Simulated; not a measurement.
# TePb (Fm-3m): calculation of the elastic constants, by script

What are the elastic constants of TePb (Fm-3m), and is the cell stable? Wanted for TePb (Fm-3m): a calculation of the elastic constants.

Program: an electronic-structure code through its Python package. Level of theory: DFT PBE, plane waves, PAW. These are calculated values, not measurements.

### Step 1. Starting point

Symmetry: Fm-3m, No. 225, cubic system. Conventional cell: a = 6.462 Å, b = 6.462 Å, c = 6.462 Å, α = 90.00°, β = 90.00°, γ = 90.00°. Te (site symmetry m-3m) is surrounded by 6 Pb at 3.23 Å. Pb (site symmetry m-3m) is surrounded by 6 Te at 3.23 Å.

No structure file is read: the coordinates are typed or built in the script.

### Step 2. The code

File tepb.py:

```python
"""Elastic constants of TePb."""

import dft as az
import numpy as np

cell = (
    az.Lattice.from_parameters(4.569324, 4.569324, 4.569324, alpha=60.0, beta=60.0, gamma=60.0)
    .atom("Te", (0.5, 0.5, 0.5))
    .atom("Pb", (0.0, 0.0, 0.0))
)

base = cell.calculation().pseudopotentials("paw").occupations("fixed").scf(tolerance=1e-08).kpoints(8, 8, 8)
out = base.elastic("relaxed_ion").run()
elastic = out.elastic

C = np.asarray(elastic.c_gpa)
for i in range(6):
    for j in range(i, 6):
        if abs(C[i, j]) > 0.05:
            print(f"C{i + 1}{j + 1} = {C[i, j]:.1f} GPa")
print("smallest eigenvalue of C:", round(elastic.stability.min_eigenvalue_gpa, 1), "GPa; stable:", elastic.stability.stable)
# averaged moduli need a positive definite tensor
if elastic.stability.min_eigenvalue_gpa > 0:
    m = elastic.moduli
    print(f"K = {m.k_hill_gpa:.1f}, G = {m.g_hill_gpa:.1f}, E = {m.youngs_gpa:.1f} GPa, Poisson ratio {m.poisson:.3f}, K/G = {m.k_hill_gpa / m.g_hill_gpa:.2f}")
```

### Step 3. The calls as engine input

The engine receives this input:

```yaml
crystal:
  lattice:
    a: 4.569324
    b: 4.569324
    c: 4.569324
    alpha: 60.0
    beta: 60.0
    gamma: 60.0
  atoms:
    - { symbol: Te, position: [0.5, 0.5, 0.5] }
    - { symbol: Pb, position: [0.0, 0.0, 0.0] }
kpoints:
  mp_grid:
    grid: [8, 8, 8]
hamiltonian:
  pseudopotentials:
    kind: paw
scf:
  convergence:
    dr2_threshold: 1.0e-08
  occupations:
    method: fixed
elastic:
  mode: relaxed_ion
```

### Step 4. Running it

Run with:

```
> python tepb.py
```

Without the output at hand: what should come out? Wanted: free energy; gap on the mesh; pressure; largest force; bulk modulus; shear modulus; least eigenvalue of C.

The runs gave:

```
             quantity                                value
          free energy  -18887.1643 eV (-9443.5821 eV/atom)
      gap on the mesh                              0.73 eV
             pressure                             2.14 GPa
        largest force                           0.000 eV/Å
  bulk modulus (Hill)                             47.9 GPa
 shear modulus (Hill)                             26.7 GPa
least eigenvalue of C                             14.1 GPa
```

What this shows: C is positive definite: mechanically stable against homogeneous strain. The ratio K/G is 1.80, on the ductile side of Pugh's 1.75. The unstrained cell carries a stress of up to 2.1 GPa, so these aren't the constants at zero pressure. On the mesh the gap is 0.73 eV; the true edges may lie between its points. A measured gap of TePb is 0.19 eV (direct; 4.2 K; a printed reference work, monograph); the calculated 0.73 eV misses it by +284.5 %. No excitons or temperature enter the calculation. The pressure of 2.1 GPa means that the cell would grow if relaxed at this level. A positive definite tensor excludes instabilities under uniform strain alone; phonons elsewhere in the zone can still be imaginary. The cell stands under 2.1 GPa at these settings. Spin-orbit coupling, which matters for elements this heavy, is left out. No functional is typed, so the default, PBE, holds. The constants belong to the cell that was strained; where it wasn't relaxed first it may be under stress.

**Sources of the measured values.**

From a printed reference work, monograph, for a bulk crystal of TePb at 4.2 K: band gap 0.19 eV (direct).

Run times: of two timed runs behind this (inputs of 2 atoms), the shorter needed 49 s of wall time and the longer 50 s, on one thread of Arm Neoverse V1. The hosts were shared with other jobs. The program was a development build.
